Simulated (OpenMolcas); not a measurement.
# A workflow on WF6 (SMILES [F][W]([F])([F])([F])([F])[F])

Wanted: the energy (HF/ANO-RCC-MB), then a single-point energy (CASSCF(2,2)/ANO-RCC-VDZP), then the energy (CASPT2(2,2)/ANO-RCC-VDZP) of WF6. 

Program for the calculation: OpenMolcas 26.06.

**What is known from experiment.**

The standard enthalpy of formation of gaseous $\mathrm{WF_6}$ from the elements is compiled as $-1721.7\ \mathrm{kJ\,mol^{-1}}$ [4]. A second reference work gives $-1721\ \mathrm{kJ\,mol^{-1}}$ [3], without stating the physical state; the two figures may share one origin, so their closeness is not independent confirmation.

Photoelectron spectroscopy of the gas resolves six bands, all assigned to ionisation from fluorine 2p orbitals. Four of $\pi$ type lie at $15.35$, $16.07$, $16.83$ and $17.22\ \mathrm{eV}$, and two of $\sigma$ type at $18.45$ and $19.36\ \mathrm{eV}$ [1]. The first of these is the one to set beside a calculated lowest vertical ionisation energy; the others correspond to excited states of the cation. The $\pi$ bands span $1.87\ \mathrm{eV}$, and a gap of $1.23\ \mathrm{eV}$ separates them from the first $\sigma$ band.

The electronic absorption spectrum of the gas also shows six bands, assigned to charge transfer from fluorine 2p orbitals into the empty $t_{2g}\,\pi^*$ level. Those starting from $\pi$ orbitals have maxima at $7.23$, $8.05$, $8.60$ and $8.94\ \mathrm{eV}$, and those starting from $\sigma$ orbitals at $10.03$ and $11.05\ \mathrm{eV}$ [1]. These are excitation energies of the neutral molecule. The attraction between the promoted electron and the hole left on fluorine places each of them several electronvolts below the difference between the ionisation energy of the orbital it starts from and the electron affinity, so they call for an excited-state calculation, not a subtraction of those two quantities. As compiled values, both sets of bands are better suited to testing the order and spacing of levels than to testing agreement at the level of hundredths of an electronvolt.

The electron affinity is the least certain quantity here. One compiled value is $3.51 \pm 0.1\ \mathrm{eV}$, the first of several that the reference work lists [2]. Determinations for this molecule are known to disagree by more than $1\ \mathrm{eV}$, far beyond the quoted uncertainty, so this figure is a doubtful benchmark for a calculated electron affinity.

Sources

[1] a printed reference work, on electronic spectra of transition-metal halide and oxide molecules
[2] a printed reference work, on electron affinities of high-valent halides and oxides
[3] a printed reference work, on high-valent metal fluorides as organic fluorinating agents
[4] a printed reference work, on thermochemistry of gases and solids in plasma processing

This is context; the session makes no direct comparison.

**1. The structure to begin with**

WF6: 7 atoms, total charge 0, spin state singlet. As SMILES, `[F][W]([F])([F])([F])([F])[F]`. The shape comes from GFN2-xTB, which is rough for such elements, and wasn't checked as a minimum.

Bond lengths: F1–W2 1.837 Å, W2–F3 1.837 Å, W2–F4 1.838 Å, W2–F5 1.837 Å, W2–F6 1.837 Å, W2–F7 1.837 Å. Some angles: F1–W2–F3 90.1°, F1–W2–F4 89.9°, F1–W2–F5 90.0°, F1–W2–F6 89.9°, F1–W2–F7 179.8°, F3–W2–F4 89.9°, F3–W2–F5 179.8°, F3–W2–F6 89.9°, F3–W2–F7 90.0°, F4–W2–F5 90.1°.

**2. A single-point energy at HF/ANO-RCC-MB (DKH2) (run 1)**

step1.input reads:

```
* F6W Hartree-Fock

&GATEWAY
  Coord
  7
  angstrom
  F       -1.054020      -0.121820      -1.499900
  W        0.000220       0.000000      -0.000110
  F       -1.442340      -0.428130       1.054280
  F        0.415260      -1.783830      -0.150170
  F        1.446030       0.427120      -1.050300
  F       -0.422570       1.781760       0.148830
  F        1.057420       0.124880       1.497360
  Basis
  ANO-RCC-MB
  Group
  NoSym

&SEWARD

&SCF
  PrOrbitals
  0
```

The run is started by

```sh
$ export MOLCAS_MEM=1860
$ pymolcas step1.input > step1.log
```

What it wrote:

```text
--- Start Module: gateway ---
[...]
--- Stop Module: gateway /rc=_RC_ALL_IS_WELL_ ---
--- Start Module: seward ---
[...]
      Basis functions           73
--- Stop Module: seward /rc=_RC_ALL_IS_WELL_ ---
[...]
--- Start Module: scf ---
[...]
       Convergence after  10 Iterations
[...]
::    Total SCF energy                             -16724.6154377392
[...]
      Total spin, S                                     0.0000000000
[...]
      Total electronic charge=  128.000000
      Total            charge=   -0.000000
[...]
      Dipole Moment (debye):
      Origin of the operator (angstrom)=    0.0001   -0.0000   -0.0001
                   X=  3.3178E-03               Y=  1.0831E-03               Z= -1.7643E-03           Total=  3.9107E-03
      Quadrupole Moment (debye*angstrom):
[...]
--- Stop Module: scf /rc=_RC_ALL_IS_WELL_ ---
[...]
```

Run time: 26 s. Hardware: 1 thread of Arm Neoverse V2, shared host; peak memory 0.47 GiB.

**3. The energy at CASSCF(2,2)/ANO-RCC-VDZP (DKH2, RICD fitting) (run 2)**

step2.input reads:

```
&gateway
 coord
 7
 angstrom
 F       -1.054020      -0.121820      -1.499900
 W        0.000220       0.000000      -0.000110
 F       -1.442340      -0.428130       1.054280
 F        0.415260      -1.783830      -0.150170
 F        1.446030       0.427120      -1.050300
 F       -0.422570       1.781760       0.148830
 F        1.057420       0.124880       1.497360
 basis
 ANO-RCC-MB
 group
 NoSym

&seward

&rasscf
 fileorb
 $CurrDir/step1.ScfOrb
 alter
 2
 1 49 64
 1 65 69
 spin
 1
 nactel
 2 0 0
 inactive
 63
 ras2
 2
 orblisting
 Nothing
>>> COPY $Project.RunFile RUNFIL1
>>> COPY $Project.RasOrb INPORB

&gateway
 coord
 7
 angstrom
 F       -1.054020      -0.121820      -1.499900
 W        0.000220       0.000000      -0.000110
 F       -1.442340      -0.428130       1.054280
 F        0.415260      -1.783830      -0.150170
 F        1.446030       0.427120      -1.050300
 F       -0.422570       1.781760       0.148830
 F        1.057420       0.124880       1.497360
 basis
 ANO-RCC-VDZP
 group
 NoSym
 ricd

&seward
>>> COPY $Project.RunFile RUNFIL2

&expbas

&rasscf
 fileorb
 $Project.ExpOrb
 spin
 1
 nactel
 2 0 0
 inactive
 63
 ras2
 2
 orblisting
 Nothing
```

The run is started by

```sh
$ export MOLCAS_MEM=1860
$ pymolcas step2.input > step2.log
```

What it wrote:

```text
--- Start Module: gateway ---
[...]
      Basis functions           73
[...]
      Number of active orbitals                  2
[...]
      Spin quantum number                      0.0
[...]
      Active orbitals                            2
[...]
      Number of CSFs                             3
[...]
      Number of root(s) required                 1
[...]
      Convergence after 32 iterations
[...]
      printout of CI-coefficients larger than  0.05 for root  1
      energy=  -16724.623805
      conf/sym  11     Coeff  Weight
             1  20   0.99721 0.99442
             3  02  -0.07468 0.00558
      Natural orbitals and occupation numbers for root  1
      sym 1:   1.988847   0.011153
      ************************************************************************************************************************
      *                                                    Final results                                                     *
[...]
::    RASSCF root number  1 Total energy: -16724.62380493
[...]
      Basis functions          152
[...]
      Convergence after 20 iterations
[...]
      Natural orbitals and occupation numbers for root  1
      sym 1:   1.983931   0.016069
      ************************************************************************************************************************
      *                                                    Final results                                                     *
[...]
::    RASSCF root number  1 Total energy: -16724.95176407
[...]
      Total electronic charge=  128.000000
      Total            charge=   -0.000000
[...]
      Dipole Moment (debye):
      Origin of the operator (angstrom)=    0.0001   -0.0000   -0.0001
                   X= -8.2958E-02               Y= -8.3027E-03               Z= -1.2372E-01           Total=  1.4919E-01
      Quadrupole Moment (debye*angstrom):
[...]
```

It took 2 min on 1 thread of Arm Neoverse V2, shared host; peak memory 0.6 GiB.

**4. The energy at CASPT2(2,2)/ANO-RCC-VDZP (DKH2, RICD fitting, ipea shift 0.25 Eh, pt2 variant SS) (run 3)**

step3.inp reads:

```
&GATEWAY
Coord
7
angstrom
F       -1.054020      -0.121820      -1.499900
W        0.000220       0.000000      -0.000110
F       -1.442340      -0.428130       1.054280
F        0.415260      -1.783830      -0.150170
F        1.446030       0.427120      -1.050300
F       -0.422570       1.781760       0.148830
F        1.057420       0.124880       1.497360
Basis = ANO-RCC-VDZP
Group = NoSym
RICD
&SEWARD
&RASSCF
FileOrb = $CurrDir/step2.RasOrb
Spin = 1
Nactel = 2 0 0
Inactive = 63
Ras2 = 2
OrbListing = Nothing
&CASPT2
Imaginary = 0.2
```

The run is started by

```sh
$ export MOLCAS_MEM=1860
$ pymolcas step3.inp > step3.log
```

What it wrote:

```text
--- Start Module: gateway ---
[...]
--- Stop Module: gateway /rc=_RC_ALL_IS_WELL_ ---
[...]
      Basis functions          152
[...]
--- Start Module: rasscf ---
[...]
      Number of active orbitals                  2
[...]
      Spin quantum number                      0.0
[...]
      Active orbitals                            2
[...]
      Number of CSFs                             3
[...]
      Number of root(s) required                 1
[...]
      Convergence after  4 iterations
[...]
      printout of CI-coefficients larger than  0.05 for root  1
      energy=  -16724.951764
      conf/sym  11     Coeff  Weight
             1  20   0.99597 0.99197
             3  02  -0.08964 0.00803
      Natural orbitals and occupation numbers for root  1
      sym 1:   1.983931   0.016069
      ************************************************************************************************************************
      *                                                    Final results                                                     *
[...]
::    RASSCF root number  1 Total energy: -16724.95176407
[...]
      Total electronic charge=  128.000000
      Total            charge=   -0.000000
[...]
      Dipole Moment (debye):
      Origin of the operator (angstrom)=    0.0001   -0.0000   -0.0001
                   X= -8.2931E-02               Y= -8.3021E-03               Z= -1.2368E-01           Total=  1.4915E-01
      Quadrupole Moment (debye*angstrom):
[...]
--- Stop Module: rasscf /rc=_RC_ALL_IS_WELL_ ---
[...]
--- Start Module: caspt2 ---
[...]
      E2 (Variational):          -1.5668806959
      Total energy:          -16726.5186447647
[...]
      Reference weight:           0.71121
[...]
::    CASPT2 Root  1     Total energy: -16726.51864476
[...]
--- Stop Module: caspt2 /rc=_RC_ALL_IS_WELL_ ---
[...]
```

It took 71 s on 1 thread of Arm Neoverse V2, shared host; peak memory 0.6 GiB.

**5. Outcome**

| quantity | value |
| --- | --- |
| run 1, HF/ANO-RCC-MB: total energy | -16724.61544 Eh |
| run 1, HF/ANO-RCC-MB: dipole moment | 0.00 D |
| run 1, HF/ANO-RCC-MB: HOMO energy | -18.38 eV |
| run 1, HF/ANO-RCC-MB: LUMO energy | -3.53 eV |
| run 1, HF/ANO-RCC-MB: HOMO–LUMO gap | 14.85 eV |
| run 2, CASSCF(2,2)/ANO-RCC-VDZP: total energy | -16724.95176 Eh |
| run 2, CASSCF(2,2)/ANO-RCC-VDZP: dipole moment (CASSCF density) | 0.15 D |
| run 3, CASPT2(2,2)/ANO-RCC-VDZP: total energy | -16726.51864 Eh |
| run 3, CASPT2(2,2)/ANO-RCC-VDZP: dipole moment (CASSCF density) | 0.15 D |

In words: The shape has a centre of inversion, so the dipole (run 2, CASSCF(2,2)/ANO-RCC-VDZP) should vanish: the solution has broken the symmetry. Mulliken charges (run 3, CASPT2(2,2)/ANO-RCC-VDZP) of the CASSCF density run from -0.49 on F7 to +2.90 on W2.
